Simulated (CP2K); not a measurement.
# GeO (SMILES [O]=[Ge]): GFN1-xTB

What is the vertical ionisation energy of GeO at GFN1-xTB? 

Program for the calculation: CP2K 2026.2.

11 further runs of the same task are left out: 11 that didn't finish.

**What is known from experiment.**

Germanium monoxide is a closed-shell diatomic with ten valence electrons, isovalent with CO and SiO, and it has a short, strong and polar multiple bond.

The equilibrium Ge–O distance in the X ¹Σ⁺ ground state, compiled from spectroscopy, is 1.625 Å [2]. Two other reference works give 1.651 Å [3] and 1.650 Å [4] for the gaseous molecule. These are old values, too long by about 0.03 Å, and the shorter distance is the one to set beside a computed equilibrium geometry.

The harmonic wavenumber ωₑ of the ground state is 986.49 cm⁻¹, also a compiled spectroscopic value [2]. The observed stretching fundamental of ⁷⁴Ge¹⁶O in an inert gas matrix is 973 cm⁻¹ [5]. The two are different quantities: anharmonicity lowers the fundamental by roughly 9 cm⁻¹, and the matrix can shift it further. A harmonic calculation therefore belongs beside ωₑ.

For the strength of the bond, reference works give 669 kJ/mol [6] and, in an older compilation, a dissociation energy of 6.89 eV [7]; on a common scale they differ by about 4 kJ/mol. Both are somewhat higher than the later accepted value of roughly 660 kJ/mol. The polarity of the bond appears in a total dipole moment of 3.282 D for the gaseous molecule [1].

The compiled standard entropy of the gas, 219.91 J/(mol K) [8], is an old value, lower than later tables by about 4 J/(mol K).

Sources

[1] a printed reference work, on electric dipole moments of small molecules
[2] a printed reference work, on spectroscopic constants of ground-state diatomic molecules
[3] a printed reference work, on bond energies and lengths of gaseous monoxides
[4] a printed reference work, on bond properties of heteronuclear diatomic molecules
[5] a printed reference work, on vibrational frequencies of diatomic molecules and radicals
[6] a printed reference work, on melting points, boiling points and bond dissociation energies
[7] a printed reference work, on electron affinities and diatomic molecule dissociation energies
[8] a printed reference work, on germanium electrode potentials and thermodynamic data

The runs below aren't set against these values.

### Step 1. The molecule

GeO: 2 atoms, total charge 0, spin state singlet. SMILES: `[O]=[Ge]`. Geometry: relaxed at PBE0-D4/def2-TZVP.

Bond lengths: O1–Ge2 1.623 Å.

### Step 2. A single-point energy at GFN1-xTB

File molecule.pdb:

```
HETATM    1 O    MOL A   1       0.000   0.000  -0.023  1.00  0.00           O
HETATM    2 Ge   MOL A   1       0.000   0.000   1.600  1.00  0.00          GE
END
```

File job.inp:

```
&GLOBAL
  PROJECT_NAME job
  RUN_TYPE ENERGY
  PRINT_LEVEL MEDIUM
&END GLOBAL

&FORCE_EVAL
  METHOD QS
  &DFT
    CHARGE 0
    MULTIPLICITY 1
    &QS
      METHOD XTB
      EPS_DEFAULT 1.0E-10
      &XTB
        GFN_TYPE 1
        CHECK_ATOMIC_CHARGES F
      &END XTB
    &END QS
    &POISSON
      PERIODIC NONE
      POISSON_SOLVER ANALYTIC
    &END POISSON
    &SCF
      SCF_GUESS ATOMIC
      EPS_SCF 1.0E-06
      MAX_SCF 150
      &DIAGONALIZATION
        ALGORITHM STANDARD
      &END DIAGONALIZATION
      &MIXING
        METHOD BROYDEN_MIXING
        ALPHA 0.4
        NBUFFER 8
      &END MIXING
    &END SCF
    &PRINT
      &MOMENTS
        PERIODIC F
        REFERENCE COM
        MAX_MOMENT 1
      &END MOMENTS
      &MO ON
        ENERGIES T
        OCCUPATION_NUMBERS T
        NDIGITS 6
        &EACH
          QS_SCF 0
        &END EACH
        ADD_LAST NUMERIC
      &END MO
      &HIRSHFELD OFF
      &END HIRSHFELD
    &END PRINT
  &END DFT
  &SUBSYS
    &CELL
      ABC [angstrom] 16 16 17.6
      PERIODIC NONE
    &END CELL
    &TOPOLOGY
      COORD_FILE_NAME molecule.pdb
      COORD_FILE_FORMAT PDB
      CONN_FILE_FORMAT OFF
      &CENTER_COORDINATES
      &END CENTER_COORDINATES
    &END TOPOLOGY
  &END SUBSYS
&END FORCE_EVAL
```

Command:

```bash
$ OMP_NUM_THREADS=1 cp2k.psmp -i job.inp -o job.out
```

Standard output:

```text
CP2K| version string:                                       CP2K version 2026.2
[...]
 GLOBAL| Method name                                                        CP2K
[...]
 GLOBAL| Run type                                                         ENERGY
[...]
                             - Atoms:                                          2
[...]
                             - Spherical basis functions:                     13
[...]
 Number of electrons:                                                         10
[...]
     1 NoMix/Diag. 0.40E+00    0.0     1.94679571        -5.8664505023 -5.87E+00
[...]
    35 Broy./Diag. 0.40E+00    0.0     0.00000012        -6.3334012446 -4.24E-06
  *** SCF run converged in    35 steps ***
[...]
 TB_DIPOLE| Moment [Debye]          0.00000000       0.00000000       4.19266093
 TB_DIPOLE| Derivative [a.u.]       0.00000000       0.00000000       0.00000000
[...]
 ENERGY| Total FORCE_EVAL ( QS ) energy [hartree]             -6.333401244572485
[...]
```

Wall time 0.36 s (1 thread of Arm Neoverse V1, shared host).

### Step 3. The doublet cation at the same level

molecule.pdb is that of step 2.

File calc.inp:

```
&FORCE_EVAL
  METHOD QS
  &DFT
    CHARGE 1
    MULTIPLICITY 2
    LSD T
    # Quickstep
    &QS
      METHOD XTB
      EPS_DEFAULT 1.0E-10
      &XTB
        GFN_TYPE 1
        CHECK_ATOMIC_CHARGES F
      &END XTB
    &END QS
    &POISSON
      PERIODIC NONE
      POISSON_SOLVER ANALYTIC
    &END POISSON
    &SCF
      SCF_GUESS ATOMIC
      EPS_SCF 1.0E-06
      MAX_SCF 150
      &DIAGONALIZATION
        ALGORITHM STANDARD
      &END DIAGONALIZATION
      &MIXING
        METHOD BROYDEN_MIXING
        ALPHA 0.4
        NBUFFER 8
      &END MIXING
    &END SCF
    # extra output
    &PRINT
      &MOMENTS
        PERIODIC F
        REFERENCE COM
        MAX_MOMENT 1
      &END MOMENTS
      &MO ON
        ENERGIES T
        OCCUPATION_NUMBERS T
        NDIGITS 6
        &EACH
          QS_SCF 0
        &END EACH
        ADD_LAST NUMERIC
      &END MO
      &HIRSHFELD OFF
      &END HIRSHFELD
    &END PRINT
  &END DFT
  &SUBSYS
    &CELL
      ABC 16 16 17.6
      PERIODIC NONE
    &END CELL
    &TOPOLOGY
      COORD_FILE_NAME molecule.pdb
      COORD_FILE_FORMAT PDB
      CONN_FILE_FORMAT OFF
      &CENTER_COORDINATES
      &END CENTER_COORDINATES
    &END TOPOLOGY
  &END SUBSYS
&END FORCE_EVAL

&GLOBAL
  PROJECT_NAME calc
  RUN_TYPE ENERGY
  PRINT_LEVEL MEDIUM
&END GLOBAL
```

Command:

```bash
$ OMP_NUM_THREADS=1 cp2k.psmp -i calc.inp > calc.out 2>&1
```

Standard output:

```text
CP2K| version string:                                       CP2K version 2026.2
[...]
 GLOBAL| Method name                                                        CP2K
[...]
 GLOBAL| Run type                                                         ENERGY
[...]
                             - Atoms:                                          2
[...]
                             - Spherical basis functions:                     13
[...]
 Number of electrons:                                                          5
[...]
     1 NoMix/Diag. 0.40E+00    0.0     1.02972591        -4.5179708567 -4.52E+00
[...]
    34 Broy./Diag. 0.40E+00    0.0     0.00000046        -5.7318962621 -5.91E-06
  *** SCF run converged in    34 steps ***
[...]
 TB_DIPOLE| Moment [Debye]          0.00000000       0.00000000       2.40528607
 TB_DIPOLE| Derivative [a.u.]       0.00000000       0.00000000       0.00000000
[...]
 ENERGY| Total FORCE_EVAL ( QS ) energy [hartree]             -5.731896262098417
[...]
```

Run time: 0.36 s. Hardware: 1 thread of Arm Neoverse V1, shared host.

### Step 4. Summary of results

At GFN1-xTB:

| quantity | value |
| --- | --- |
| singlet GeO: total energy | -6.33340 Eh |
| singlet GeO: dipole moment (from atomic charges alone) | 4.19 D |
| singlet GeO: HOMO energy | -11.25 eV |
| singlet GeO: dispersion energy | -0.58 kJ/mol |
| doublet cation: total energy | -5.73190 Eh |
| doublet cation: HOMO energy (highest over α and β) | -21.66 eV |
| doublet cation: dispersion energy | -0.58 kJ/mol |
| vertical ionisation energy (to the doublet cation) | 16.368 eV |

What this shows: The vertical ionisation energy comes to 16.37 eV (377 kcal/mol). xTB total energies overstate such differences by several eV unless an empirical shift is taken off; none is applied here. The dipole (singlet GeO) comes from point charges on the atoms alone, without atomic dipoles, so it is partial.
